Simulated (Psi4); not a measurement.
# SiCl2 (SMILES Cl[Si]Cl): U-wB97X-3c/vDZP (density fitting, core potential)

What is the electrostatic solvation energy at fixed shape (IEF-PCM, dimethylsulfoxide) of SiCl2 at U-wB97X-3c/vDZP (density fitting, core potential)? 

The calculation is run with Psi4 1.11.

3 further runs of the same task are left out: 1 that didn't finish, 2 set aside as unsound or not needed.

**Experimental background.**

Dichlorosilylene is a bent triatomic molecule with a singlet ground state, ¹A₁. The properties below are for the gas and are quoted from reference works.

Spectroscopy gives a ground-state Si–Cl bond length r₀ of 2.068 Å and a Cl–Si–Cl angle of 101.5° [4]. The r₀ length includes zero-point motion and should exceed the equilibrium length of a static calculation by a few thousandths of an ångström. The symmetric stretch ν₁ lies at 521.6 cm⁻¹ and the bend ν₂ at 200.6 cm⁻¹ [4].

The origin T₀₀ of the transition from the ground state to the excited ¹B₁ state is at 30013.5 cm⁻¹ [4], about 3.7 eV. In the excited state the bond shortens to 2.032 Å and the angle opens to 123.4° [4]. Because the angle changes by 21.9°, a vertical excitation energy calculated at the ground-state geometry lies above T₀₀; the closer counterpart is the energy difference between the two relaxed states, corrected for their zero-point energies. Laser-induced fluorescence detects the molecule in silicon chloride or chlorine plasmas with excitation at 320 nm [5]. That photon energy is about 0.15 eV above the origin, so the wavelength does not mark the origin itself.

For the standard enthalpy of formation of the gas, one compilation lists −171 ± 3 kJ/mol from mass spectrometry, −167 kJ/mol from tensimetric work and −163 ± 2 kJ/mol from flow, static and equilibrium measurements [1]. Other compiled values are −169 ± 3 kJ/mol at 298 K [3] and −165.64 kJ/mol [2]. These values span 8 kJ/mol, and the stated error ranges of the two extremes do not overlap. They can expose a gross error in a calculated enthalpy but are not a fine test.

Sources

[1] a printed reference work, on structures and heats of formation of silylenes
[2] a printed reference work, on thermochemical and exergy tables of inorganic chemicals
[3] a printed reference work, on enthalpies of formation of free radicals
[4] a printed reference work, on spectroscopy of triatomic heavy carbene analogs
[5] a printed reference work, on laser-induced fluorescence detection of plasma species

The runs below aren't set against these values.

## (1) Starting point

The species is SiCl2 (3 atoms), meant as a singlet with charge 0. As SMILES, `Cl[Si]Cl`. The shape is that of a PBE0-D4/def2-TZVP optimisation.

Bond lengths: Cl1–Si2 2.077 Å, Si2–Cl3 2.077 Å. Angles: Cl1–Si2–Cl3 101.3°.

## (2) The charge distribution at U-wB97X-3c/vDZP (density fitting, core potential)

calc.in

```
memory 1600 MB

molecule mol {
  0 1
  Cl     0.55520154     3.03074276     0.63872743
  Si    -1.45527809    -0.01965315    -0.79746442
  Cl     0.90007655    -3.01108961     0.15873699
  units bohr
  symmetry c1
}

set globals {
  reference uks
  scf_type  df
}

energy_value, wavefunction = energy('wb97x-3c', return_wfn=True)
oeprop(wavefunction, 'QUADRUPOLE', 'MULLIKEN_CHARGES', 'MULTIPOLE(3)')
print_variables()
```

Launch:

```
$ psi4 calc.in calc.out -n 1
```

calc.out:

```text
[...]
    !!!  WARNING: ECP capability is in beta. Please check occupations closely.  !!!
[...]
  Running in c1 symmetry.
[...]
  Nuclear repulsion =   22.337014216948329
[...]
  Multiplicity = 1
[...]
  Nalpha       = 9
  Nbeta        = 9
[...]
    Number of basis functions: 39
[...]
   @DF-UKS iter   1:   -33.84520938393309   -1.97276e+00   1.13444e-02 ADIIS/DIIS
[...]
   @DF-UKS iter   8:   -34.02377642394947   -9.13998e-08   6.10295e-07 DIIS
[...]
   @S^2 Observed:               -3.552713679E-15
[...]
  @DF-UKS Final Energy:   -34.02377642394947
   => Energetics <=
    Nuclear Repulsion Energy =             22.3370142169483294
    One-Electron Energy =                 -99.8754899406798984
    Two-Electron Energy =                  47.2538792687308771
    DFT Exchange-Correlation Energy =      -3.7348371161673559
    Empirical Dispersion Energy =          -0.0043428527814267
    VV10 Nonlocal Energy =                  0.0000000000000000
    Total Energy =                        -34.0237764239494709
[...]
 Multipole Moments:
 ------------------------------------------------------------------------------------
     Multipole            Electronic (a.u.)      Nuclear  (a.u.)        Total (a.u.)
 ------------------------------------------------------------------------------------
 L = 1.  Multiply by 2.5417464519 to convert [e a0] to [Debye]
 Dipole X            :         -3.2235659            2.8453773           -0.3781886
 Dipole Y            :         -0.0381796            0.0338567           -0.0043229
 Dipole Z            :          0.0000187           -0.0000000            0.0000187
 Magnitude           :                                                    0.3782133
 L = 2.  Multiply by 1.3450342976 to convert [e a0^2] to [Debye ang]
 Quadrupole XX       :        -46.7365728           19.7446218          -26.9919509
 Quadrupole XY       :          1.3186333           -1.3046147            0.0140186
[...]
  Mulliken Charges: (a.u.)
   Center  Symbol    Alpha    Beta     Spin     Total
       1    CL     3.59817  3.59817  0.00000 -0.19634
       2    SI     1.80363  1.80363  0.00000  0.39274
       3    CL     3.59820  3.59820  0.00000 -0.19640
   Total alpha =  9.00000, Total beta =  9.00000, Total charge = -0.00000
  Variable Map:
  ----------------------------------------------------------------------------
  "CURRENT ENERGY"                       =>     -34.023776423949
  "CURRENT REFERENCE ENERGY"             =>     -34.023776423949
  "DD SOLVATION ENERGY"                  =>       0.000000000000
[...]
```

Wall time 4.5 s (1 thread of Intel Xeon 6975P-C (Granite Rapids), shared host); peak memory 0.28 GiB.

Atomic charges (e):

```csv
atom,Mulliken
Cl1,-0.196
Si2,+0.393
Cl3,-0.196
```

## (3) The charge distribution at U-wB97X-3c/vDZP (density fitting, core potential, IEF-PCM dimethylsulfoxide)

cl2si.py

```python
import psi4

psi4.set_memory(1600000000)
psi4.set_num_threads(1)
psi4.core.set_output_file('psi4.out', False)

geom = psi4.geometry("""
Cl
Si 1 2.077288
Cl 2 2.077363 1 101.28796
symmetry c1
""")

psi4.set_options({
    'reference': 'uks',
    'scf_type': 'df',
    'pcm': True,
})
psi4.pcm_helper("""
  Units = Angstrom
  Medium {
    SolverType = IEFPCM
    Solvent = DMSO
  }
  Cavity {
    Type = GePol
    RadiiSet = UFF
    Scaling = False
    Area = 0.4
    Mode = Implicit
  }
""")

result, w = psi4.energy('wb97x-3c', return_wfn=True)
psi4.oeprop(w, 'QUADRUPOLE', 'MULLIKEN_CHARGES', 'MULTIPOLE(3)')
print(f'total energy {result:.8f} hartree = {result * 27.211386:.5f} eV')
```

Launch:

```
$ python cl2si.py
```

psi4.out (excerpt; [...] marks lines left out):

```text
[...]
    !!!  WARNING: ECP capability is in beta. Please check occupations closely.  !!!
[...]
  Running in c1 symmetry.
[...]
  Nuclear repulsion =   22.337014759306982
[...]
  Multiplicity = 1
[...]
  Nalpha       = 9
  Nbeta        = 9
[...]
    Number of basis functions: 39
[...]
   @DF-UKS iter   1:   -33.86493040306059   -1.95425e+00   1.07994e-02 ADIIS/DIIS
[...]
   @DF-UKS iter   8:   -34.02886772005436   -9.77698e-09   3.94042e-07 DIIS
[...]
   @S^2 Observed:               -1.421085472E-14
[...]
  @DF-UKS Final Energy:   -34.02886772005436
   => Energetics <=
    Nuclear Repulsion Energy =             22.3370147593069817
    One-Electron Energy =                 -99.8616689810043852
    Two-Electron Energy =                  47.2423047565370808
    DFT Exchange-Correlation Energy =      -3.7363229581685586
    Empirical Dispersion Energy =          -0.0043428528748671
    VV10 Nonlocal Energy =                  0.0000000000000000
    PCM Polarization Energy =              -0.0058524438506104
    Total Energy =                        -34.0288677200543574
[...]
 Multipole Moments:
 ------------------------------------------------------------------------------------
     Multipole            Electronic (a.u.)      Nuclear  (a.u.)        Total (a.u.)
 ------------------------------------------------------------------------------------
 L = 1.  Multiply by 2.5417464519 to convert [e a0] to [Debye]
 Dipole X            :         -2.6373012            2.2002997           -0.4370015
 Dipole Y            :         -2.1625065            1.8044388           -0.3580677
 Dipole Z            :         -0.0000083            0.0000000           -0.0000083
 Magnitude           :                                                    0.5649626
 L = 2.  Multiply by 1.3450342976 to convert [e a0^2] to [Debye ang]
 Quadrupole XX       :        -91.4241703           63.6667278          -27.7574425
 Quadrupole XY       :         54.4956164          -53.5720619            0.9235546
[...]
  Mulliken Charges: (a.u.)
   Center  Symbol    Alpha    Beta     Spin     Total
       1    CL     3.61384  3.61384  0.00000 -0.22768
       2    SI     1.77228  1.77228  0.00000  0.45544
       3    CL     3.61388  3.61388  0.00000 -0.22775
   Total alpha =  9.00000, Total beta =  9.00000, Total charge = -0.00000
```

On the terminal:

```text
S matrix is not positive-definite!
Consider changing the average area of the cavity finite elements.
Normally an error, this has been commuted to a warning via patch.
Please report this issue:

S matrix is not positive-definite!
Consider changing the average area of the cavity finite elements.
Normally an error, this has been commuted to a warning via patch.
Please report this issue:

total energy -34.02886772 hartree = -925.97265 eV
```

Run time: 5.4 s. Hardware: 1 thread of Intel Xeon 6975P-C (Granite Rapids), shared host; peak memory 0.3 GiB.

Atomic charges (e):

```csv
atom,Mulliken
Cl1,-0.228
Si2,+0.455
Cl3,-0.228
```

## (4) Results

At U-wB97X-3c/vDZP (density fitting, core potential):

| quantity | value |
| --- | --- |
| gas phase: total energy | -34.02378 Eh |
| gas phase: dipole moment | 0.96 D |
| gas phase: HOMO energy | -10.19 eV |
| gas phase: LUMO energy | -1.02 eV |
| gas phase: HOMO–LUMO gap | 9.17 eV |
| IEF-PCM, dimethylsulfoxide: total energy | -34.02887 Eh |
| IEF-PCM, dimethylsulfoxide: dipole moment | 1.44 D |
| IEF-PCM, dimethylsulfoxide: HOMO energy | -9.86 eV |
| IEF-PCM, dimethylsulfoxide: LUMO energy | -0.50 eV |
| IEF-PCM, dimethylsulfoxide: HOMO–LUMO gap | 9.35 eV |
| IEF-PCM, dimethylsulfoxide: solvent term in the energy | -15.4 kJ/mol |
| energy change from gas to solvent at fixed shape | -0.139 eV |

In words: The solvent model (IEF-PCM, dimethylsulfoxide) lowers the energy by 0.14 eV (−13.4 kJ/mol) at the same shape. It holds the electrostatic part alone, without cavity or dispersion terms. Mulliken charges (gas phase) run from -0.20 on Cl3 to +0.39 on Si2; they depend strongly on the basis. Mulliken charges (IEF-PCM, dimethylsulfoxide) run from -0.23 on Cl3 to +0.46 on Si2; they depend strongly on the basis.
